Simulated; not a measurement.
**GeH₃Br: a ladder of functionals and wavefunction methods**

How much do the methods differ for GeH₃Br? The plan is to run it at one geometry with functionals of several rungs and with coupled cluster, and see how far each lands from CCSD(T) at the basis-set limit for the atomisation energy.

The runs use an electronic-structure code, Gaussian basis; functionals in def2-TZVPP, the program's frozen cores in correlated methods.

The runs, in order: LDA (SPW92), PBE-D4, revPBE-D4, BLYP-D4, r2SCAN-D4, B97M-V, PBE0-D4, B3LYP-D4, r2SCANh-D4, r2SCAN0-D4, HSE06-D4, BHLYP-D4, CAM-B3LYP-D4, LC-ωPBE, ωB97X-V, ωB97M-V, B2PLYP, PBE-QIDH; CCSD(T)/def2-SVP; CCSD(T)/def2-TZVPP; MP2/def2-QZVPP; extrapolation to the limit; RPA on PBE.

## Step 1: Structure used throughout

The geometry comes from an earlier relaxation with PBE0-D4 in a triple-zeta def2 set; it is a stationary point.

SMILES `[GeH3][Br]`, 5 atoms, charge 0, spin multiplicity 1.

Atoms are counted from 1 here; the program's logs count them from 0.

Bond lengths: Ge1–Br2 2.309 Å, Ge1–H3 1.532 Å, Ge1–H4 1.532 Å, Ge1–H5 1.532 Å. Angles: Br2–Ge1–H3 107.2°, Br2–Ge1–H4 107.2°, Br2–Ge1–H5 107.2°, H3–Ge1–H4 111.7°, H3–Ge1–H5 111.7°, H4–Ge1–H5 111.7°.

## Step 2: LDA

This LDA is Slater exchange with PW92 correlation.

Input file in.yaml:

```yaml
crystal:
  periodic: [false, false, false]
  atoms:
    - {symbol: Ge, position_ang: [0.149106, -0.001111, -0.137488]}
    - {symbol: Br, position_ang: [-1.538842, -0.166535, 1.429849]}
    - {symbol: H, position_ang: [0.138593, 1.437103, -0.663841]}
    - {symbol: H, position_ang: [-0.162095, -1.010972, -1.246056]}
    - {symbol: H, position_ang: [1.463238, -0.332185, 0.576036]}
basis:
  gaussian: {orbitals: def2-TZVPP}
hamiltonian: {xc: lda}
output: {orbitals: {seedname: orbitals}}
```

On the command line:

```sh
dft run in.yaml --threads 4 --pin off --events-out ev --progress --plain --max-ram 10444MiB
```

Further steps of the session: PBE-D4 (GGA); revPBE-D4 (GGA); BLYP-D4 (GGA); r2SCAN-D4 (meta-GGA); B97M-V (meta-GGA); PBE0-D4 (hybrid); B3LYP-D4 (hybrid); r2SCANh-D4 (hybrid); r2SCAN0-D4 (hybrid); HSE06-D4 (hybrid); BHLYP-D4 (hybrid); CAM-B3LYP-D4 (range-separated); LC-ωPBE (range-separated); ωB97X-V (range-separated); ωB97M-V (range-separated); B2PLYP (double hybrid); PBE-QIDH (double hybrid); CCSD(T) in def2-SVP; CCSD(T) in def2-TZVPP; MP2 in def2-QZVPP; RPA on PBE orbitals.

Q: Predict the results of all the runs planned. Wanted: atomisation energy, CCSD(T)/CBS; farthest beyond LDA; mean size of error, GGA; mean size of error, meta-GGA; mean size of error, hybrid; mean size of error, range-separated; mean size of error, double hybrid; gap, smallest and largest; T1 diagnostic.

**Answer**, as computed:

| quantity | value |
| --- | --- |
| atomisation energy, CCSD(T)/CBS | 1249.2 kJ/mol |
| functionals within 12.5 kJ/mol (1.0 %) | r2SCAN-D4, B97M-V, ωB97X-V |
| farthest beyond LDA | revPBE-D4 (-56.3 kJ/mol) |
| mean size of error, GGA | 44.8 kJ/mol |
| mean size of error, meta-GGA | 6.5 kJ/mol |
| mean size of error, hybrid | 27.1 kJ/mol |
| mean size of error, range-separated | 24.0 kJ/mol |
| mean size of error, double hybrid | 28.9 kJ/mol |
| gap, smallest and largest | 5.31 eV (LDA (SPW92)), 12.56 eV (LC-ωPBE) |
| T1 diagnostic | 0.0089 |
| triples share of the correlation energy | 3.2 % |

**Reading.** The LDA atomisation energy is off by 134.4 kJ/mol (11 %): it overbinds. PBE-D4 is off by -32.2 kJ/mol. Double hybrids carry the basis error of their MP2 part in triple zeta, and no dispersion term here, so their miss is partly the set-up's. By mean error the best rung here is meta-GGA (6.5 kJ/mol) and the worst beyond LDA is GGA (44.8 kJ/mol). The reference freezes the cores and leaves out relativity and excitations past (T), and its outer-core shells are covered unevenly, so misses under about 12.5 kJ/mol can't be ranked. All levels share the lack of spin-orbit coupling, which lowers the free heavy atoms and so the true binding. Hartree-Fock recovers 74 % of the binding; the rest is correlation. CCSD(T) in def2-SVP is off by -91.8 kJ/mol, worse than the median functional, from the basis alone. Orbital gaps span 5.3 to 12.6 eV; exact exchange widens them. Correlated methods include outer-core shells of Br, Ge, which these sets cover unevenly.

**Sources of the measured values.**

The values concern the free molecule in the gas phase, which has $C_{3v}$ symmetry and therefore three $a_1$ and three doubly degenerate $e$ fundamentals. A reference work on vibrational spectroscopy gives all six. The Ge–H stretches are at $2116\ \mathrm{cm^{-1}}$ ($\nu_1$, $a_1$) and $2127.0\ \mathrm{cm^{-1}}$ ($\nu_4$, $e$) [1]. The GeH$_3$ deformations follow at $833\ \mathrm{cm^{-1}}$ ($\nu_2$, $a_1$) and $871.4\ \mathrm{cm^{-1}}$ ($\nu_5$, $e$), and the GeH$_3$ rock at $578.1\ \mathrm{cm^{-1}}$ ($\nu_6$, $e$) [1]. The Ge–Br stretch is the lowest, at $305\ \mathrm{cm^{-1}}$ ($\nu_3$, $a_1$) [1]. These are observed fundamentals, not harmonic wavenumbers. The difference matters most for the two Ge–H stretches, where anharmonicity places the fundamental below the harmonic value by some tens of $\mathrm{cm^{-1}}$, more than the separation between the two modes.

For the Ge–Br bond length, one reference work gives $2.297\ \mathrm{Å}$ [2], and another gives $2.299\ \mathrm{Å}$, from microwave and infrared spectroscopy [3]. The two compiled values differ by only $0.002\ \mathrm{Å}$. They serve to check a calculated bond length to about a hundredth of an ångström, but not to decide between methods whose results differ by a few thousandths.

Sources

[1] a printed reference work, on vibrational frequencies of small polyatomic molecules
[2] a printed reference work, on bond lengths, covalent radii and electronegativity differences
[3] a printed reference work, on gas-phase molecular structures, bond lengths and angles

Time and hardware: 22 of the runs behind this (inputs of 5 atoms) took 0.4 to 9.5 s of wall time each (median 1.1 s), on 4 threads of Arm Neoverse V2. Of these: revPBE-D4/def2-TZVPP single point, 0.6 s; LC-wPBE/def2-TZVPP single point, 0.8 s; CAM-B3LYP-D4/def2-TZVPP single point, 0.95 s; r2SCAN0-D4/def2-TZVPP single point, 1.7 s; B97M-V/def2-TZVPP single point, 2.7 s; CCSD(T)/def2-TZVPP single point, 9.5 s. This isn't a like-for-like benchmark. The hosts were shared, so the times are rough. The program was a development build.
